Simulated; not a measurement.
# ZnSe (F-43m): from the listed cell to zero pressure

Aim: the volume at which the pressure of ZnSe (F-43m) vanishes.

Method: DFT PBE, scalar-relativistic, plane waves, PAW.

**The experiment to reproduce.**

From a printed reference work, data compilation, for a bulk crystal of ZnSe at 300 K: lattice constant a 5.6685 ± 0.0004 Å.

How close the calculation comes is told below.

**1. The starting structure**

Symmetry: F-43m, No. 216, cubic system. Conventional cell: a = 5.668 Å, b = 5.668 Å, c = 5.668 Å, α = 90.00°, β = 90.00°, γ = 90.00°. Zn (site symmetry -43m) is surrounded by 4 Se at 2.45 Å. Se (site symmetry -43m) has 4 Zn at 2.45 Å as nearest neighbours.

As a file:

```cif
data_structure
_symmetry_space_group_name_H-M 'F-43m'
_symmetry_Int_Tables_number 216
_cell_length_a 5.6676
_cell_length_b 5.6676
_cell_length_c 5.6676
_cell_angle_alpha 90.000
_cell_angle_beta 90.000
_cell_angle_gamma 90.000
_cell_volume 182.05
loop_
_atom_site_label
_atom_site_type_symbol
_atom_site_symmetry_multiplicity
_atom_site_Wyckoff_symbol
_atom_site_fract_x
_atom_site_fract_y
_atom_site_fract_z
_atom_site_occupancy
Zn1 Zn 4 a 0.00000 0.00000 0.00000 1
Se1 Se 4 d 0.25000 0.25000 0.75000 1
```

**2. First run, at the start cell**

The input, input.yaml:

```yaml
crystal:
  lattice:
    - [0.0, 2.8338, 2.8338]
    - [2.8338, 0.0, 2.8338]
    - [2.8338, 2.8338, 0.0]
  atoms:
    - { symbol: Zn, position: [0.0, 0.0, 0.0] }
    - { symbol: Se, position: [0.25, 0.25, 0.25] }
basis:
  ecutwfc: 420
  ecutrho_ratio: 4
kpoints:
  mp_grid: { grid: [8, 8, 8] }
hamiltonian:
  xc: pbe
scf:
  occupations: { method: gaussian, width: 0.05 }
output:
  forces: true
  stress: true
  eigenvalues: true
```

Command:

```sh
> dft run input.yaml --threads 1 --pin off --max-ram 2560MiB --backend cpu --events-out ev --progress --plain --runs-dir out
```

Standard output, cut to the lines that bear on the results:

```text
Warning: RAYON_NUM_THREADS=1 ignored (pool sized by the plan → 1); use --threads N
[...]
Pseudopotentials: kind: paw
Pseudopotential: Zn, paw, valence charge 12, recommended cutoff 420 eV (normal), Zn.paw
Pseudopotential: Se, paw, valence charge 16, recommended cutoff 420 eV (normal), Se.paw
Functional definition: PBE
[...]
Crystal: 2 atoms, lattice volume = 45.513 Å³
Basis set: ecut = 420 eV, 893 PW (Γ), exchange–correlation on 54×54×54 points (8 copies of the dense FFT grid, shifted against one another)
Bands: 18, of which v1, the nominal top of the filled ones, is band 14 counted from 1 (13 counted from 0)
Symmetry: 24 space group operations
Space group: F-43m (ITA 216), of the structure as read, at distance tolerance 3.6e-5 Å
k-points: 29 of 512 (time reversal used)
[...]
SCF iter   1: F=—  HF=-8789.526417 eV  |F-HF|=—  |Δ(HF+E_count)|=         —  Δρ=7.91e-4  dr2=4.17e-4  ethr=1.77e-3  ⟨swp⟩=5.6  Hψ=2632  notcnv=0
[...]
SCF iter   6: F=-8789.526263 eV  HF=-8789.526263 eV  |F-HF|=5.19e-9  |Δ(HF+E_count)|=   9.40e-9  Δρ=4.31e-6  dr2=7.55e-9  ethr=3.57e-10  ⟨swp⟩=5.7  Hψ=2448  notcnv=0
[...]
SCF converged after 6 iterations
Free energy (F): -8789.526263 eV
[...]
E sigma→0 (E₀):  -8789.526263 eV
Fermi energy:    7.423602 eV
[...]
--- Forces (eV/Å), atoms counted from 1 ---
  atom   1  Zn     0.00000000    -0.00000000     0.00000000
  atom   2  Se    -0.00000000    -0.00000000    -0.00000000
[...]
--- Stress (GPa, compression-positive) ---
        2.103983       0.000000      -0.000000
        0.000000       2.103983       0.000000
        0.000000       0.000000       2.103983
  P = ⅓ Tr σ = 2.1040 GPa (21.040 kbar)
--- Band table (eV; the first three rows and the last of 29) ---
  k-point 0: bands = ["-40.0717", "-40.0717", "-40.0717", "-40.0673", "-40.0673", "-6.4838", "0.2398", "0.2398", "0.2398", "0.6112", "0.6112", "6.7785", "6.7785", "6.7785", "8.0666", "12.5892", "12.5892", "12.5892"]
[...]
```

It took 2.1 s on 1 thread of Intel Xeon at 2.70GHz, shared host; peak memory 0.34 GiB.

Result: volume 22.757 Å³/atom, pressure 2.10 GPa, mesh gap 1.29 eV.

**3. A new volume, run 2**

input.yaml, as its differences from that of step 2:

```diff
@@ -2,5 +2,5 @@
   lattice:
-    - [0.0, 2.8338, 2.8338]
-    - [2.8338, 0.0, 2.8338]
-    - [2.8338, 2.8338, 0.0]
+    - [0.0, 2.8469880104, 2.8469880104]
+    - [2.8469880104, 0.0, 2.8469880104]
+    - [2.8469880104, 2.8469880104, 0.0]
   atoms:
```

Command:

```sh
> dft run input.yaml --threads 1 --pin off --max-ram 2560MiB --backend cpu --events-out ev --progress --plain --runs-dir out
```

Standard output:

```text
Warning: RAYON_NUM_THREADS=1 ignored (pool sized by the plan → 1); use --threads N
Engine: dft, x86_64-unknown-linux-gnu
[... 4 set-up lines as earlier in the session ...]
  parameter kappa = 0.804
  parameter beta = 0.06672455060314922
  exchange = pbe_x(kappa = kappa, mu = beta*pi^2/3)
  correlation = pbe_c(beta = beta)
Crystal: 2 atoms, lattice volume = 46.152 Å³
Basis set: ecut = 420 eV, 893 PW (Γ), exchange–correlation on 54×54×54 points (8 copies of the dense FFT grid, shifted against one another)
Bands: 18, of which v1, the nominal top of the filled ones, is band 14 counted from 1 (13 counted from 0)
[... 2 set-up lines as earlier in the session ...]
k-points: 29 of 512 (time reversal used)
Non-local potential: Zn, projectors of the file, l = 0: 2, l = 1: 2, l = 2: 3, l = 3: 1
Non-local potential: Se, projectors of the file, l = 0: 2, l = 1: 2, l = 2: 3, l = 3: 1
PAW form: soft (Blöchl's): semilocal exchange-correlation on the pseudo side does not see the compensation charge
PAW one-centre angular grid: Zn, 590 points (default); XC on 64 Gauss nodes
PAW one-centre angular grid: Se, 590 points (default); XC on 64 Gauss nodes
Initial density: superposition of atomic densities (neutral atoms: chi_scale 0, normalization atom), corrected by the library's trained network
Initial wavefunctions: pseudopotential atomic-orbital guess
Functional: x = pbe(κ = 0.804, μ = 0.2195149727645171), c = pbe(β = 0.06672455060314922)
SCF iter   1: F=—  HF=-8789.533015 eV  |F-HF|=—  |Δ(HF+E_count)|=         —  Δρ=7.94e-4  dr2=4.44e-4  ethr=1.77e-3  ⟨swp⟩=5.8  Hψ=2611  notcnv=0
preconditioner: auto → none  [insulator: Δε(μ)=1.225 eV  Ē_g=11.850 eV  σ=0.050 eV  W_gap=1.00  n_scr=14 (ndim 8)  ℏωp=23.2 eV  f_vac=0.127  D(μ)=0.00/eV (n_scr^D=0)  ε∞_Penn≈4.8]
SCF iter   2: F=—  HF=-8789.532796 eV  |F-HF|=—  |Δ(HF+E_count)|=   2.19e-4  Δρ=4.04e-4  dr2=4.01e-5  ethr=1.59e-6  ⟨swp⟩=2.0  Hψ=1143  notcnv=0
SCF iter   3: F=—  HF=-8789.532813 eV  |F-HF|=—  |Δ(HF+E_count)|=   1.70e-5  Δρ=1.77e-4  dr2=8.11e-6  ethr=1.43e-7  ⟨swp⟩=2.0  Hψ=798  notcnv=0
SCF iter   4: F=—  HF=-8789.532815 eV  |F-HF|=—  |Δ(HF+E_count)|=   2.00e-6  Δρ=7.83e-5  dr2=1.12e-6  ethr=2.90e-8  ⟨swp⟩=2.0  Hψ=754  notcnv=0
SCF iter   5: F=—  HF=-8789.532820 eV  |F-HF|=—  |Δ(HF+E_count)|=   4.14e-6  Δρ=1.65e-5  dr2=2.07e-7  ethr=4.00e-9  ⟨swp⟩=2.0  Hψ=928  notcnv=0
SCF iter   6: F=-8789.532819 eV  HF=-8789.532819 eV  |F-HF|=6.01e-9  |Δ(HF+E_count)|=   4.61e-8  Δρ=3.98e-6  dr2=6.42e-9  ethr=3.57e-10  ⟨swp⟩=5.7  Hψ=2432  notcnv=0
SCF 1 converged in 6 iterations: F = -8789.532819 eV  dr2 = 6.42e-9
SCF converged after 6 iterations
Free energy (F): -8789.532819 eV
Harris-Foulkes:  -8789.532819 eV  (|F-HF|=6.01e-9)
Internal energy: -8789.532819 eV  (E = F + TS)
E sigma→0 (E₀):  -8789.532819 eV
Fermi energy:    7.206309 eV
--- Per-component energies (eV) ---
  E_band       = -385.657692
  E_kinetic    = 249.810466
  E_local      = -4411.825812  (includes V_loc(G=0)·N_el)
  E_nonlocal   = 18.489422
  E_hartree    = 2043.158898
  E_xc         = -241.316476
  E_vxc        = -150.040855  (∫ρ·V_xc dr)
  E_paw        = -3739.509671  (= ΣΔE_a)
  E_vpaw       = -178.408733  (= ΣTr[D̂ρ^β])
  E_aug_tail   = -0.000937  (compensation charges beyond the density's cutoff)
  E_ewald      = -2708.338710
  E_smearing   = -0.000000  (= −TS)
  E_closure    = -0.000000  (closes the sum)
  Σ components = -8789.532819   (vs F -8789.532819, Δ=0.00e0)
--- Forces (eV/Å), atoms counted from 1 ---
  atom   1  Zn     0.00000000     0.00000000     0.00000000
  atom   2  Se    -0.00000000    -0.00000000    -0.00000000
  max |Σ_I F_I| component: 1.71e-16 eV/Å
--- Stress (GPa, compression-positive) ---
        1.212101      -0.000000       0.000000
       -0.000000       1.212101       0.000000
       -0.000000       0.000000       1.212101
  P = ⅓ Tr σ = 1.2121 GPa (12.121 kbar)
--- Band table (eV; the first three rows and the last of 29) ---
  k-point 0: bands = ["-40.2328", "-40.2328", "-40.2328", "-40.2286", "-40.2286", "-6.5848", "0.0992", "0.0992", "0.0992", "0.4579", "0.4579", "6.5889", "6.5889", "6.5889", "7.8215", "12.4036", "12.4036", "12.4036"]
  k-point 1: bands = ["-40.2328", "-40.2327", "-40.2327", "-40.2286", "-40.2286", "-6.4868", "0.1070", "0.1146", "0.1146", "0.4565", "0.4565", "5.2815", "6.4409", "6.4409", "8.8108", "12.3332", "12.6525", "12.6525"]
  k-point 2: bands = ["-40.2327", "-40.2327", "-40.2327", "-40.2286", "-40.2286", "-6.2329", "0.1484", "0.1484", "0.1636", "0.4580", "0.4580", "3.5805", "6.1240", "6.1240", "9.3006", "13.0263", "13.0263", "13.1145"]
  k-point 28: bands = ["-40.2327", "-40.2326", "-40.2324", "-40.2286", "-40.2285", "-5.5551", "0.2159", "0.2996", "0.4279", "0.4289", "0.7465", "1.9739", "3.8854", "3.9923", "12.0722", "12.0771", "13.5279", "14.3039"]
```

Wall time 2.4 s (1 thread of Intel Xeon at 2.70GHz, shared host); peak memory 0.34 GiB.

Result: volume 23.076 Å³/atom, pressure 1.21 GPa, gap on the mesh 1.23 eV.

**4. Next volume, run 3**

input.yaml, as its differences from that of step 3:

```diff
@@ -2,5 +2,5 @@
   lattice:
-    - [0.0, 2.8469880104, 2.8469880104]
-    - [2.8469880104, 0.0, 2.8469880104]
-    - [2.8469880104, 2.8469880104, 0.0]
+    - [0.0, 2.8664600078, 2.8664600078]
+    - [2.8664600078, 0.0, 2.8664600078]
+    - [2.8664600078, 2.8664600078, 0.0]
   atoms:
```

Command:

```sh
> dft run input.yaml --threads 1 --pin off --max-ram 2560MiB --backend cpu --events-out ev --progress --plain --runs-dir out
```

Standard output:

```text
Warning: RAYON_NUM_THREADS=1 ignored (pool sized by the plan → 1); use --threads N
[... 9 set-up lines as earlier in the session ...]
Crystal: 2 atoms, lattice volume = 47.105 Å³
Basis set: ecut = 420 eV, 941 PW (Γ), exchange–correlation on 60×60×60 points (8 copies of the dense FFT grid, shifted against one another)
Bands: 18, of which v1, the nominal top of the filled ones, is band 14 counted from 1 (13 counted from 0)
[... 2 set-up lines as earlier in the session ...]
k-points: 29 of 512 (time reversal used)
[... 8 set-up lines as earlier in the session ...]
SCF iter   1: F=—  HF=-8789.536564 eV  |F-HF|=—  |Δ(HF+E_count)|=         —  Δρ=7.92e-4  dr2=4.93e-4  ethr=1.77e-3  ⟨swp⟩=6.0  Hψ=2617  notcnv=0
preconditioner: auto → none  [insulator: Δε(μ)=1.145 eV  Ē_g=11.753 eV  σ=0.050 eV  W_gap=1.00  n_scr=14 (ndim 8)  ℏωp=23.0 eV  f_vac=0.132  D(μ)=0.00/eV (n_scr^D=0)  ε∞_Penn≈4.8]
SCF iter   2: F=—  HF=-8789.536326 eV  |F-HF|=—  |Δ(HF+E_count)|=   2.38e-4  Δρ=4.03e-4  dr2=3.98e-5  ethr=1.76e-6  ⟨swp⟩=2.1  Hψ=937  notcnv=0
SCF iter   3: F=—  HF=-8789.536346 eV  |F-HF|=—  |Δ(HF+E_count)|=   2.04e-5  Δρ=1.84e-4  dr2=1.07e-5  ethr=1.42e-7  ⟨swp⟩=2.0  Hψ=754  notcnv=0
SCF iter   4: F=—  HF=-8789.536349 eV  |F-HF|=—  |Δ(HF+E_count)|=   2.58e-6  Δρ=7.74e-5  dr2=1.26e-6  ethr=3.84e-8  ⟨swp⟩=2.0  Hψ=754  notcnv=0
iter 5 did not close the SCF: its close was put off for the readings that it lacked (scf_convergence_deferred on its scf_iter line)
SCF iter   5: F=-8789.536354 eV  HF=-8789.536354 eV  |F-HF|=7.41e-8  |Δ(HF+E_count)|=   5.02e-6  Δρ=8.29e-6  dr2=2.86e-8  ethr=4.52e-9  ⟨swp⟩=2.0  Hψ=783  notcnv=0
SCF iter   6: F=-8789.536354 eV  HF=-8789.536354 eV  |F-HF|=1.95e-9  |Δ(HF+E_count)|=   9.05e-8  Δρ=2.83e-6  dr2=2.88e-9  ethr=1.02e-10  ⟨swp⟩=2.9  Hψ=1920  notcnv=0
SCF 1 converged in 6 iterations: F = -8789.536354 eV  dr2 = 2.88e-9
SCF converged after 6 iterations
Free energy (F): -8789.536354 eV
Harris-Foulkes:  -8789.536354 eV  (|F-HF|=1.95e-9)
Internal energy: -8789.536354 eV  (E = F + TS)
E sigma→0 (E₀):  -8789.536354 eV
Fermi energy:    6.893206 eV
--- Per-component energies (eV) ---
  E_band       = -391.772151
  E_kinetic    = 249.334422
  E_local      = -4442.398574  (includes V_loc(G=0)·N_el)
  E_nonlocal   = 18.692539
  E_hartree    = 2055.575711
  E_xc         = -241.027107
  E_vxc        = -149.652286  (∫ρ·V_xc dr)
  E_paw        = -3739.771574  (= ΣΔE_a)
  E_vpaw       = -178.896323  (= ΣTr[D̂ρ^β])
  E_aug_tail   = -0.000934  (compensation charges beyond the density's cutoff)
  E_ewald      = -2689.940838
  E_smearing   = -0.000000  (= −TS)
  E_closure    = -0.000000  (closes the sum)
  Σ components = -8789.536354   (vs F -8789.536354, Δ=0.00e0)
--- Forces (eV/Å), atoms counted from 1 ---
  atom   1  Zn     0.00000000    -0.00000000     0.00000000
  atom   2  Se    -0.00000000     0.00000000    -0.00000000
  max |Σ_I F_I| component: 1.57e-16 eV/Å
--- Stress (GPa, compression-positive) ---
       -0.001939       0.000000      -0.000000
       -0.000000      -0.001939       0.000000
        0.000000       0.000000      -0.001939
  P = ⅓ Tr σ = -0.0019 GPa (-0.019 kbar)
--- Band table (eV; the first three rows and the last of 29) ---
  k-point 0: bands = ["-40.4658", "-40.4658", "-40.4658", "-40.4620", "-40.4620", "-6.7314", "-0.1055", "-0.1055", "-0.1055", "0.2349", "0.2349", "6.3159", "6.3159", "6.3159", "7.4682", "12.1351", "12.1351", "12.1351"]
  k-point 1: bands = ["-40.4658", "-40.4658", "-40.4658", "-40.4620", "-40.4620", "-6.6373", "-0.0967", "-0.0909", "-0.0909", "0.2337", "0.2337", "5.0206", "6.1735", "6.1735", "8.4631", "12.0510", "12.3773", "12.3773"]
  k-point 2: bands = ["-40.4658", "-40.4657", "-40.4657", "-40.4619", "-40.4619", "-6.3940", "-0.0587", "-0.0587", "-0.0384", "0.2351", "0.2351", "3.3581", "5.8676", "5.8676", "8.9733", "12.7448", "12.7448", "12.7846"]
  k-point 28: bands = ["-40.4657", "-40.4657", "-40.4655", "-40.4620", "-40.4619", "-5.7478", "0.0094", "0.0842", "0.2073", "0.2091", "0.5083", "1.7981", "3.6940", "3.8119", "11.7088", "11.7993", "13.2084", "14.0323"]
```

Wall time 2.2 s (1 thread of Intel Xeon at 2.70GHz, shared host); peak memory 0.35 GiB.

In short: volume 23.553 Å³/atom, pressure 0.00 GPa, mesh gap 1.15 eV.

**5. The runs together**

| run | functional | volume (Å³/atom) | pressure (GPa) | energy from the first of its functional (meV/atom) | k mesh |
| --- | --- | --- | --- | --- | --- |
| 1 | PBE | 22.757 | 2.10 | 0.0 | 8×8×8 |
| 2 | PBE | 23.076 | 1.21 | -3.3 | 8×8×8 |
| 3 | PBE | 23.553 | 0.00 | -5.0 | 8×8×8 |

**6. Results**

| quantity | value |
| --- | --- |
| volume | 23.553 Å³/atom |
| pressure | 0.00 GPa |
| conventional cell | a = 5.733 Å, b = 5.733 Å, c = 5.733 Å, α = 90.00°, β = 90.00°, γ = 90.00° |
| gap on the mesh | 1.15 eV |

What this shows: The volume went from 22.76 to 23.55 Å³/atom (+3.5 %), where 0.00 GPa is left. Against the measured lattice constant a of ZnSe, 5.6685 Å (300 K; a printed reference work, data compilation), the calculated 5.733 Å is off by +1.1 %. The calculation has no thermal expansion or zero-point motion.

These are semilocal Kohn-Sham gaps, which aren't the measured quantity. Such gaps usually fall short of the measured ones.
